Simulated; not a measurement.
# NClO (SMILES O=NCl): levels of theory compared

Wanted: a comparison of 6 runs (HF/STO-3G, CAM-B3LYP/STO-3G, HSE06/STO-3G, UB3LYP/STO-3G, CCSDT/STO-3G, CCSDTQ/STO-3G) of NClO. 

The calculation is run with an electronic-structure code.

50 further runs of the same task are left out: 5 that didn't finish, 45 set aside as unsound or not needed.

**Experimental background.**

Nitrosyl chloride is a bent triatomic molecule in which nitrogen is the central atom, bonded to oxygen and to chlorine. The properties below refer to the gas and are compiled values from reference works.

The Cl–N–O angle is 113.3° in the r0 structure, which is an effective geometry for the ground vibrational level [6]. The rotational constants of that level are A0 = 2.849 cm⁻¹, B0 = 0.191 cm⁻¹ and C0 = 0.179 cm⁻¹ [6]. Since B0 and C0 differ by only 0.012 cm⁻¹ while A0 is some fifteen times larger, the molecule is a near-prolate asymmetric top. Its total dipole moment is 1.9 D [5], and its first ionisation energy is 10.87 ± 0.01 eV [4].

The enthalpy of formation of the gas from the elements is 51.71 kJ/mol at 298.15 K [1]; a second work lists the standard value as 51.7 kJ/mol [3]. For the ideal gas at 0 K it is 12.83 ± 0.2 kcal/mol [2], or about 54 kJ/mol. The difference of about 2 kJ/mol between the two temperatures is in line with the heat contents involved, as the elements together take up slightly more heat on warming than the compound does. Zero-point motion makes the 0 K enthalpy higher, by roughly 0.7 kcal/mol, than the static energy difference between the molecule and its elements.

Sources

[1] a printed reference work, on standard thermodynamic data of inorganic substances
[2] a printed reference work, on enthalpies of formation of small gas molecules
[3] a printed reference work, on standard thermodynamic properties of inorganic substances
[4] a printed reference work, on gas-phase ionization energies and ion thermochemistry of chlorine compounds
[5] a printed reference work, on dielectric and surface properties of inorganic substances
[6] a printed reference work, on rotational constants and geometry of small molecules

The runs below aren't set against these values.

**1. The system as given**

NClO: 3 atoms, total charge 0, spin state singlet. As SMILES, `O=NCl`. The Cl3–N2 distance was set to 2.916 Å, away from the relaxed value. At this shape a bond of the SMILES string is far longer than usual.

Bond lengths: O1–N2 1.127 Å. A long bond or contact: N2–Cl3 2.916 Å.

**2. The energy at HF/STO-3G (run 1)**

Contents of molecule.yaml:

```yaml
crystal:
  periodic: [false, false, false]
  atoms:
    - symbol: O
      position_ang: [1.552194, -1.107089, 0.734990]
    - symbol: N
      position_ang: [0.604164, -1.368309, 0.185270]
    - symbol: Cl
      position_ang: [-1.052130, 0.937900, -0.478040]
basis:
  gaussian:
    orbitals: STO-3G
magnetization:
  spin_polarized: false
hamiltonian:
  xc: hf
accuracy: high
```

Run with:

```
$ dft run molecule.yaml --threads 1 --pin off --max-ram 3480MiB --events-out events.jsonl --progress --plain --runs-dir runs
```

Standard output:

```text
Warning: RAYON_NUM_THREADS=1 ignored (pool sized by the plan → 1); use --threads N
Functional definition: HF
  name "HF"
  exchange = exact_x
  correlation = 0
305 factors; integrals over basis functions are off by at most 3.2e-8 eV
mean field evaluation 1: about -15832.9880 eV, gradient 8.1e0 eV
mean field evaluation 2: about -15833.0035 eV, gradient 8.3e0 eV
mean field evaluation 4: about -15835.2043 eV, gradient 4.5e0 eV
mean field evaluation 8: about -15835.5074 eV, gradient 2.2e-1 eV
mean field evaluation 16: about -15835.5030 eV, gradient 2.1e-8 eV
mean field -15835.50297203 eV, -581.9440005328 hartree, gradient 2.1e-8 eV, S^2 0.000000; 0 other end points of the search recorded, 0 dependent functions left out
reference -15835.50297203 eV, -581.9440005328 hartree; 16, 16 occupied and 3, 3 virtual orbitals, 305 factors
Total energy: -15835.50297203 eV, -581.9440005328 hartree
```

Wall time 0.12 s (1 thread of Arm Neoverse V1, shared host).

**3. A single-point energy at CAM-B3LYP/STO-3G (run 2)**

Contents of input.yaml:

```yaml
crystal:
  periodic: [false, false, false]
  atoms:
    - {symbol: O, position_ang: [1.552194, -1.107089, 0.734990]}
    - {symbol: N, position_ang: [0.604164, -1.368309, 0.185270]}
    - {symbol: Cl, position_ang: [-1.052130, 0.937900, -0.478040]}
basis:
  gaussian:
    orbitals: STO-3G
hamiltonian:
  xc: {name: CAM-B3LYP}
accuracy: high
```

Run with:

```
$ dft run input.yaml --threads 1 --pin off --max-ram 3480MiB --events-out events.jsonl --progress --plain --runs-dir runs
```

Standard output:

```text
Warning: RAYON_NUM_THREADS=1 ignored (pool sized by the plan → 1); use --threads N
Functional definition: CAM-B3LYP
  name "CAM-B3LYP"
  parameter alpha = 0.19
  parameter beta = 0.46
  parameter omega = 0.33/bohr
  parameter ac = 0.81
  exchange = (1 - alpha - beta)*b88_x + beta*b88_x_sr(omega) + alpha*exact_x + beta*exact_x_lr(omega)
  correlation = (1 - ac)*vwn5_c + ac*lyp_c
305 factors; integrals over basis functions are off by at most 3.2e-8 eV
137 factors; integrals over basis functions are off by at most 1.6e-9 eV
mean field evaluation 1: about -15863.6948 eV, gradient 1.3e1 eV
mean field evaluation 2: about -15757.7427 eV, gradient 2.2e1 eV
mean field evaluation 4: about -15864.2425 eV, gradient 8.3e0 eV
mean field evaluation 8: about -15864.5326 eV, gradient 8.7e0 eV
mean field evaluation 16: about -15868.2515 eV, gradient 2.5e-6 eV
mean field -15868.25145577 eV, -583.1474851123 hartree, gradient 2.4e-8 eV, S^2 0.000000; 1 other end points of the search recorded, 0 dependent functions left out
reference -15868.25146669 eV, -583.1474855138 hartree; 16, 16 occupied and 3, 3 virtual orbitals, 305 factors
Total energy: -15868.25146669 eV, -583.1474855138 hartree
```

It took 1.2 s on 1 thread of Arm Neoverse V1, shared host.

Runs 3 to 5 aren't shown in full; the table further down has their settings and results.

**4. A single-point energy at CCSDTQ/STO-3G (run 6)**

Contents of job.yaml:

```yaml
crystal:
  periodic: [false, false, false]
  atoms:
    - symbol: O
      position_ang: [1.552194, -1.107089, 0.734990]
    - symbol: N
      position_ang: [0.604164, -1.368309, 0.185270]
    - symbol: Cl
      position_ang: [-1.052130, 0.937900, -0.478040]
basis:
  gaussian:
    orbitals: STO-3G
correlation:
  method: ccsdtq
  frozen_orbitals: {Cl: 5, "N": 1, O: 1}
accuracy: high
scf:
  omitted_lower_state_checks: [cluster_reference, increment]
```

Run with:

```
$ dft run job.yaml --threads 1 --pin off --max-ram 3480MiB --events-out events.jsonl --progress --plain --runs-dir runs
```

Standard output:

```text
Warning: RAYON_NUM_THREADS=1 ignored (pool sized by the plan → 1); use --threads N
[... 12 lines left out ...]
7 core orbitals not correlated: weight in the atoms' cores, before any rotation towards them, 1.000 or more for the frozen orbitals, at most 0.000 for the correlated occupied ones
[... 85 lines left out ...]
WARN: these amplitudes may be one of several solutions (largest doubles amplitude 0.76, level shift 7.27 eV)
Total energy: -15842.34144182 eV, -582.1953096620 hartree
Checks for a lower state left out: cluster_reference, increment
```

Run time: 18 s. Hardware: 1 thread of Arm Neoverse V1, shared host; peak memory 0.49 GiB.

**5. The series**

| run | level | frozen core orbitals | energy (Eh) | wall time |
| --- | --- | --- | --- | --- |
| 1 | HF/STO-3G | – | -581.944001 | 0.12 s |
| 2 | CAM-B3LYP/STO-3G | – | -583.147486 | 1.2 s |
| 3 | HSE06/STO-3G | – | -582.973802 | 2.3 s |
| 4 | UB3LYP/STO-3G | – | -583.247641 | 5.4 s |
| 5 | CCSDT/STO-3G | 7 | -582.193826 | 0.56 s |
| 6 | CCSDTQ/STO-3G | 7 | -582.195310 | 18 s |

**6. Outcome**

| quantity | value |
| --- | --- |
| run 6: total energy | -582.19531 Eh |
| run 6: correlation energy (7 core orbitals frozen) | -251.3 mEh |
| run 6: T1 diagnostic | 0.075 |

Below the HF energy at the same shape and in the same basis (STO-3G): CCSDT -249.8 mEh; CCSDTQ -251.3 mEh. Totals of different functionals can't be ranked against each other. In runs 5, 6 the log says that unrestricted orbitals would lower the reference, so the values rest on an unstable closed-shell determinant (other closed-shell runs at this shape may share the fault). In runs 1, 2, 3, 4, 5, 6 the basis is minimal, so the values are rough. Spin contamination of the reference: run 4 ⟨S²⟩ = 0.67. Where it is this large, the reference is a mixture of spin states, and values that rest on it are in doubt. All runs together took 28 s, the longest 18 s.
